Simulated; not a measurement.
# RuSb2: the cost of one run

Computed with an electronic-structure code (DFT PBE with spin–orbit coupling, plane waves, PAW (the target; the first runs use scalar-relativistic PBE), unless a step's input says otherwise).

2 further runs of the same task are left out: 2 set aside as unsound or not needed. Runs told in other sessions of the task aren't counted.

## Step 1: Starting point

It takes space group Pnnm (No. 58, orthorhombic). Conventional cell: a = 5.971 Å, b = 6.696 Å, c = 3.190 Å, α = 90.00°, β = 90.00°, γ = 90.00°. Sb (site symmetry m) is surrounded by 3 Ru at 2.64 to 2.66 Å and 1 Sb at 2.87 Å. Ru (site symmetry 2/m) has 6 Sb at 2.64 to 2.66 Å in its first shell of neighbours.

As a file:

```cif
data_structure
_symmetry_space_group_name_H-M 'P 1'
_symmetry_Int_Tables_number 1
_cell_length_a 5.9712
_cell_length_b 6.6965
_cell_length_c 3.1896
_cell_angle_alpha 90.000
_cell_angle_beta 90.000
_cell_angle_gamma 90.000
_cell_volume 127.54
loop_
_atom_site_label
_atom_site_type_symbol
_atom_site_fract_x
_atom_site_fract_y
_atom_site_fract_z
_atom_site_occupancy
Sb1 Sb 0.18120 0.35900 0.00000 1
Sb2 Sb 0.81880 0.64100 0.00000 1
Sb3 Sb 0.68120 0.14100 0.50000 1
Sb4 Sb 0.31880 0.85900 0.50000 1
Ru1 Ru 0.00000 0.00000 0.00000 1
Ru2 Ru 0.50000 0.50000 0.50000 1
```

## Step 2: Full relaxation (PBE, 4×4×6 mesh)

Contents of input.yaml:

```yaml
crystal:
  lattice:
    - [5.9711722383, 0.0, 0.0]
    - [0.0, 6.696473917, 0.0]
    - [0.0, 0.0, 3.1895615394]
  atoms:
    - { symbol: Sb, position: [0.1812, 0.359, 0.0] }
    - { symbol: Sb, position: [0.8188, 0.641, 0.0] }
    - { symbol: Sb, position: [0.6812, 0.141, 0.5] }
    - { symbol: Sb, position: [0.3188, 0.859, 0.5] }
    - { symbol: Ru, position: [0.0, 0.0, 0.0] }
    - { symbol: Ru, position: [0.5, 0.5, 0.5] }
basis:
  ecutwfc: 420
  ecutrho_ratio: 4
kpoints:
  mp_grid: { grid: [4, 4, 6] }
hamiltonian:
  xc: pbe
scf:
  occupations: { method: gaussian, width: 0.05 }
output:
  forces: true
  stress: true
  eigenvalues: true
relax:
  f_tol: 0.03
  max_steps: 60
  cell: { stress_tol: 0.3 }
```

Run with:

```
> dft run input.yaml --threads 4 --pin off --max-ram 7168MiB --backend cpu --events-out ev --progress --plain --runs-dir out
```

Q: Estimate wall time and peak memory on 4 threads of Arm Neoverse V1, shared host.

About 22 s, with a peak of 0.62 GiB.
